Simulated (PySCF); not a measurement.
# InCl (SMILES [Cl][In]): B3LYP/def2-TZVPPD (core potential)

What is the vertical singlet–triplet gap of InCl at B3LYP/def2-TZVPPD (core potential)? 

The results are computed with PySCF 2.14.0.

3 further runs of the same task are left out: 1 that didn't finish, 2 set aside as unsound or not needed.

**Experimental background.**

These values, all taken from reference works, describe free InCl in the gas phase, not solid indium(I) chloride. In the ¹Σ ground state the bond length is 2.4012 Å [4]. Microwave spectroscopy gives Bₑ = 0.1090580 cm⁻¹ for ¹¹⁵In³⁵Cl in the X ¹Σ⁺ state [3], which corresponds to the same bond length. The harmonic wavenumber ωₑ of that state, from electronic band spectra, is 317.4 cm⁻¹ [3], to be compared with a computed harmonic value. In the excited A ³Π₀⁺ state the bond is shorter and stiffer: band spectra give rₑ = 2.333 Å, Bₑ = 0.1155 cm⁻¹ and ωₑ = 340.3 cm⁻¹ [3].

The dissociation energy D₀ of ¹¹⁵In³⁵Cl is given as 428 kJ/mol [1] and, from thermochemical data with spectroscopic evidence, as 4.44 eV [3], which is the same energy in other units. Another compilation gives 435 kJ/mol for the bond strength [2]. The difference of 7 kJ/mol is smaller than the effect of spin-orbit coupling, which lowers the separated atoms, chiefly indium, more than the molecule. A calculation that omits it overestimates the dissociation energy by roughly 20 kJ/mol (0.2 eV), before any other error.

The first ionisation energy is listed as 9.51 eV, a value that its source marks as less certain [6], while photoelectron spectroscopy gives a vertical value of 9.75 eV [3]. The latter is the one to set beside an energy difference computed at the geometry of the neutral molecule. In the ultraviolet, molecular absorption spectrometry uses a wavelength of 267.2 nm [5].

Microwave spectroscopy gives nuclear quadrupole coupling constants e²Qq of −657 MHz at indium and −13.7 MHz at chlorine [7]. A second compilation lists 657.48 MHz for ¹¹⁵In [8], which matches the microwave result in magnitude but not in sign, and is best read as a magnitude. The chlorine coupling is far weaker than in a free chlorine atom, as expected for a strongly ionic bond.

Sources

[1] a printed reference work, on Group 13 diatomic hydrides and halides
[2] a printed reference work, on melting points, boiling points and bond dissociation energies
[3] a printed reference work, on spectroscopic constants of diatomic indium halides
[4] a printed reference work, on bond properties of heteronuclear diatomic molecules
[5] a printed reference work, on molecular absorption spectrometry of diatomic metal halides
[6] a printed reference work, on gas-phase ionization energies and ion thermochemistry of chlorine compounds
[7] a printed reference work, on nuclear quadrupole coupling in group III compounds
[8] a printed reference work, on nuclear quadrupole resonance data for metal compounds

The runs below aren't set against these values.

**1. The structure to begin with**

InCl: 2 atoms, total charge 0, spin state singlet. As SMILES, `[Cl][In]`. The shape is that of a PBE0-D4/def2-TZVP optimisation.

Bond lengths: Cl1–In2 2.414 Å.

**2. A single-point energy at B3LYP/def2-TZVPPD (core potential)**

run.py reads:

```python
from pyscf import gto, dft

molecule = gto.M(
    atom='''
Cl     0.000000     0.000000    -0.013930
In     0.000000     0.000000     2.399590
''',
    ecp={'In': 'def2-svp'},
    charge=0,
    max_memory=1860,
    verbose=3,
    basis='def2-tzvppd',
)

myscf = dft.RKS(molecule)
myscf.xc = 'b3lyp'
myscf.grids.level = 5
myscf.conv_tol = 1e-10
myscf.kernel()
if not myscf.converged:
    myscf = myscf.newton().run(myscf.mo_coeff, myscf.mo_occ)

energy = myscf.e_tot
print('E(%s) = %.9f' % ('B3LYP', energy))
```

The run is started by

```sh
$ OMP_NUM_THREADS=1 python run.py
```

The program printed:

```text
converged SCF energy = -650.519620876136
E(B3LYP) = -650.519620876
```

It took 8.7 s on 1 thread of Arm Neoverse V2, shared host; peak memory 0.52 GiB.

**3. The triplet at the same level**

calc.py reads:

```python
from pyscf import gto, dft

mol = gto.M(
    atom=[
    ('Cl', (0.000000, -0.000000, -0.013930)),
    ('In', (-0.000000, 0.000000, 2.399590)),
],
    max_memory=1860,
    basis='def2-tzvppd',
    charge=0,
    ecp={'In': 'def2-svp'},
    spin=2,
    verbose=3,
)

mf = dft.UKS(mol)
mf.xc = 'b3lyp'
mf.grids.level = 5
mf.conv_tol = 1e-10
mf.kernel()
if not mf.converged:
    mf = mf.newton().run(mf.mo_coeff, mf.mo_occ)

e_final = mf.e_tot
print('Final energy', e_final)
```

The run is started by

```sh
$ OMP_NUM_THREADS=1 python calc.py
```

The program printed:

```text
WARN: HOMO -0.469924497404009 >= LUMO -0.614523533658439

WARN: HOMO -0.036137953782541 >= LUMO -0.06111161028134

WARN: HOMO -0.115093218818643 >= LUMO -0.256636017854479

WARN: HOMO -0.134195955742186 >= LUMO -0.209689423853295

WARN: HOMO -0.137615680508595 >= LUMO -0.221985051502892

WARN: HOMO -0.144810958836486 >= LUMO -0.223025853866185

WARN: HOMO -0.142095438077923 >= LUMO -0.219835425628332

WARN: HOMO -0.141582864979519 >= LUMO -0.219377095676296

WARN: HOMO -0.141521882259895 >= LUMO -0.219505355823747

WARN: HOMO -0.141558886747218 >= LUMO -0.219584118774347

WARN: HOMO -0.14153179405063 >= LUMO -0.219592650591224

WARN: HOMO -0.141528004436003 >= LUMO -0.219589799508517

WARN: HOMO -0.141527554069149 >= LUMO -0.219590211575118

WARN: HOMO -0.14152749086847 >= LUMO -0.219590087077341

converged SCF energy = -650.386615852719  <S^2> = 2.0040143  2S+1 = 3.002675
Final energy -650.3866158527189
```

Wall time 17 s (1 thread of Arm Neoverse V2, shared host); peak memory 0.54 GiB.

**4. Outcome**

At B3LYP/def2-TZVPPD (core potential):

```
                                        quantity          value
                           singlet: total energy  -650.51962 Eh
                          singlet: dipole moment         3.59 D
                            singlet: HOMO energy       -7.18 eV
                            singlet: LUMO energy       -2.09 eV
                          singlet: HOMO–LUMO gap        5.09 eV
                           triplet: total energy  -650.38662 Eh
                          triplet: dipole moment         2.11 D
     triplet: HOMO energy (highest over α and β)       -3.85 eV
                                   triplet: ⟨S²⟩          2.004
vertical energy of the triplet above the singlet       3.619 eV
```

In words: At this shape the triplet lies 3.62 eV (349 kJ/mol) above the singlet.
